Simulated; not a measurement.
# CF2 (SMILES F[C]F) at 6 levels

Wanted: a comparison of 6 runs (HF/3-21G, B2PLYP/def2-TZVPP, BLYP/def2-TZVPP, CAM-B3LYP/def2-TZVPP, r2SCAN0/def2-TZVPP, revPBE/def2-TZVPP) of CF2. 

The results are computed with an electronic-structure code.

31 further runs of the same task are left out: 31 set aside as unsound or not needed.

**What is known from experiment.**

Difluorocarbene is a bent triatomic molecule with a singlet ground state, X ¹A₁. The values below are for the gas and come from reference works.

The rotational constants of the ground vibrational level are A₀ = 2.947 cm⁻¹, B₀ = 0.417 cm⁻¹ and C₀ = 0.365 cm⁻¹ [6], which make the molecule a nearly prolate asymmetric top. The F–C–F angle is 104.9° in the r₀ structure [6], an effective geometry that includes zero-point motion. The electric dipole moment is given as 0.47 D [4] and 0.46 D [5].

The enthalpy of formation from the elements, derived from a photoionization onset, is −199.7 ± 5.6 kJ/mol at 0 K and −199.2 ± 5.6 kJ/mol at 298 K [1]. Another compiled value at 298 K is −194.1 ± 9.2 kJ/mol [3], which agrees within the uncertainties. An old value for 0 K, −43.6 ± 1.5 kcal/mol [2], or about −180 kJ/mol, is less negative than later work indicates, and its stated uncertainty should not be relied on. In a comparison made through atomization energies, the zero-point energy of CF₂, roughly 18 kJ/mol, has to be subtracted from the static binding energy; it is larger than any of these uncertainties.

The electron affinity is listed as 0.165 ± 0.01 eV [8]. This is an older value, and later work gives about 0.18 eV.

In fluorocarbon plasmas, CF₂ has been detected by laser-induced fluorescence with excitation at 226 nm in the A ¹B₁ ← X ¹A₁ system [7]. That wavelength pumps a high vibronic band. It is neither the absorption maximum nor the band origin, which lies near 270 nm, and so is not a vertical or adiabatic excitation energy.

Sources

[1] a printed reference work, on dissociative photoionization thermochemistry of fluorinated ethenes
[2] a printed reference work, on enthalpies of formation of small gas molecules
[3] a printed reference work, on heats of formation of free radicals
[4] a printed reference work, on electric dipole moments of small molecules
[5] a printed reference work, on gas-phase electric dipole moments of small molecules
[6] a printed reference work, on rotational constants and geometry of small molecules
[7] a printed reference work, on laser-induced fluorescence detection of plasma species
[8] a printed reference work, on electron affinities of molecules and radicals

This is context; the session makes no direct comparison.

**1. Starting point**

CF2 has 3 atoms, charge 0, and is taken as a singlet. As SMILES, `F[C]F`. The C2–F3 distance was set to 1.944 Å, away from the relaxed value. At this shape a bond of the SMILES string is far longer than usual.

Bond lengths: F1–C2 1.296 Å. A long bond or contact: C2–F3 1.944 Å.

**2. A single-point energy at HF/3-21G (run 1)**

run.yaml

```yaml
crystal:
  periodic: [false, false, false]
  atoms:
    - {symbol: F, position_ang: [0.856799, 1.138595, 0.597549]}
    - {symbol: C, position_ang: [0.922829, -0.151335, 0.491099]}
    - {symbol: F, position_ang: [-0.698640, -0.652890, -0.456750]}
basis:
  gaussian:
    orbitals: 3-21G.json
hamiltonian:
  xc: hf
accuracy: high
output:
  orbitals: {seedname: orbitals}
```

The basis set 3-21G is read from a file made from the Basis Set Exchange's data (not shown).

Run with:

```sh
$ dft run run.yaml --threads 1 --pin off --max-ram 3480MiB --events-out events.jsonl --progress --plain --runs-dir runs
```

Log:

```text
Warning: RAYON_NUM_THREADS=1 ignored (pool sized by the plan → 1); use --threads N
Functional definition: HF
  name "HF"
  exchange = exact_x
  correlation = 0
498 factors; integrals over basis functions are off by at most 5.5e-9 eV
mean field evaluation 1: about -6397.5057 eV, gradient 4.1e1 eV
mean field evaluation 2: about -6397.5081 eV, gradient 4.1e1 eV
mean field evaluation 4: about -6401.6626 eV, gradient 4.0e0 eV
mean field evaluation 8: about -6401.8202 eV, gradient 3.3e-1 eV
mean field evaluation 16: about -6401.8195 eV, gradient 2.6e-7 eV
mean field -6401.81945190 eV, -235.2625255484 hartree, gradient 1.7e-8 eV, S^2 0.000000; 0 other end points of the search recorded, 0 dependent functions left out
reference -6401.81945190 eV, -235.2625255484 hartree; 12, 12 occupied and 15, 15 virtual orbitals, 498 factors
Total energy: -6401.81945190 eV, -235.2625255484 hartree
```

Run time: 0.08 s. Hardware: 1 thread of AMD EPYC 9R45 (Zen 5), shared host.

**3. A single-point energy at B2PLYP/def2-TZVPP (run 2)**

job.yaml

```yaml
crystal:
  periodic: [false, false, false]
  atoms:
    - symbol: F
      position_ang: [0.856799, 1.138595, 0.597549]
    - symbol: C
      position_ang: [0.922829, -0.151335, 0.491099]
    - symbol: F
      position_ang: [-0.698640, -0.652890, -0.456750]
basis:
  gaussian: {orbitals: def2-TZVPP}
hamiltonian: {xc: {name: B2PLYP}}
correlation: {frozen_orbitals: {C: 1, F: 1}}
accuracy: high
output: {orbitals: {seedname: orbitals}}
```

Run with:

```sh
$ dft run job.yaml --threads 1 --pin off --max-ram 3480MiB --events-out events.jsonl --progress --plain --runs-dir runs
```

Log (excerpt; [...] marks lines left out):

```text
Warning: RAYON_NUM_THREADS=1 ignored (pool sized by the plan → 1); use --threads N
Functional definition: B2PLYP
  name "B2PLYP"
[...]
1440 factors; integrals over basis functions are off by at most 6.9e-9 eV
[...]
mean field -6458.92635318 eV, -237.3611654619 hartree, gradient 3.4e-8 eV, S^2 0.000000; 0 other end points of the search recorded, 0 dependent functions left out; unrestricted orbitals would lower it
3 core orbitals not correlated: weight in the atoms' cores, before any rotation towards them, 1.000 or more for the frozen orbitals, at most 0.000 for the correlated occupied ones
reference -6458.92636974 eV, -237.3611660705 hartree; 9, 9 occupied and 81, 81 virtual orbitals, 1440 factors
second order -22.23308416 eV of doubles, -0.00000000 eV of singles
Total energy: -6464.92930246 eV, -237.5817697791 hartree
```

Wall time 1.9 s (1 thread of AMD EPYC 9R45 (Zen 5), shared host); peak memory 0.23 GiB.

Runs 3 to 5 aren't shown in full; the table further down has their settings and results.

**4. The energy at revPBE/def2-TZVPP (run 6)**

molecule.yaml

```yaml
crystal:
  periodic: [false, false, false]
  atoms:
    - {symbol: F, position_ang: [0.856799, 1.138595, 0.597549]}
    - {symbol: C, position_ang: [0.922829, -0.151335, 0.491099]}
    - {symbol: F, position_ang: [-0.698640, -0.652890, -0.456750]}
basis:
  gaussian:
    orbitals: def2-TZVPP
hamiltonian:
  xc: {name: revPBE}
accuracy: high
output:
  orbitals: {seedname: orbitals}
```

Run with:

```sh
$ dft run molecule.yaml --threads 1 --pin off --max-ram 3480MiB --events-out events.jsonl --progress --plain --runs-dir runs
```

Log:

```text
Warning: RAYON_NUM_THREADS=1 ignored (pool sized by the plan → 1); use --threads N
Functional definition: revPBE
  name "revPBE"
  parameter kappa = 1.245
  parameter beta = 0.06672455060314922
  exchange = pbe_x(kappa = kappa, mu = beta*pi^2/3)
  correlation = pbe_c(beta = beta)
1440 factors; integrals over basis functions are off by at most 6.9e-9 eV
mean field evaluation 1: about -6462.9492 eV, gradient 4.7e1 eV
mean field evaluation 2: about -6215.9396 eV, gradient 2.8e2 eV
mean field evaluation 4: about -6465.8543 eV, gradient 2.6e1 eV
mean field evaluation 8: about -6467.0929 eV, gradient 8.7e-1 eV
mean field evaluation 16: about -6467.0908 eV, gradient 8.2e-5 eV
mean field -6467.09083345 eV, -237.6612045777 hartree, gradient 5.6e-9 eV, S^2 0.000000; 0 other end points of the search recorded, 0 dependent functions left out
reference -6467.09083597 eV, -237.6612046705 hartree; 12, 12 occupied and 81, 81 virtual orbitals, 1440 factors
Total energy: -6467.09083597 eV, -237.6612046705 hartree
```

Run time: 0.98 s. Hardware: 1 thread of AMD EPYC 9R45 (Zen 5), shared host; peak memory 0.18 GiB.

**5. All runs side by side**

```tsv
run	level	frozen core orbitals	energy (Eh)	HOMO energy (eV)	LUMO energy (eV)	HOMO–LUMO gap (eV)	wall time
1	HF/3-21G	–	-235.262526	-12.40	0.25	12.65	0.08 s
2	B2PLYP/def2-TZVPP	3	-237.581770	-11.19	-2.99	8.21	1.9 s
3	BLYP/def2-TZVPP	–	-237.719852	-7.90	-5.44	2.46	1 s
4	CAM-B3LYP/def2-TZVPP	–	-237.646540	-11.23	-3.31	7.92	1.3 s
5	r2SCAN0/def2-TZVPP	–	-237.564542	-10.01	-4.42	5.59	1.8 s
6	revPBE/def2-TZVPP	–	-237.661205	-7.84	-5.40	2.44	0.98 s
```

**6. Outcome**

```
            quantity          value
 run 6: total energy  -237.66120 Eh
  run 6: HOMO energy       -7.84 eV
  run 6: LUMO energy       -5.40 eV
run 6: HOMO–LUMO gap        2.44 eV
```

The HOMO–LUMO gap runs from 2.44 eV (revPBE/def2-TZVPP) to 12.65 eV (HF/3-21G). The two ends differ in method and basis. Totals of different functionals can't be ranked against each other. In run 2 the log says that unrestricted orbitals would lower the reference, so the values rest on an unstable closed-shell determinant (other closed-shell runs at this shape may share the fault). All runs together took 7.1 s, the longest 1.9 s.
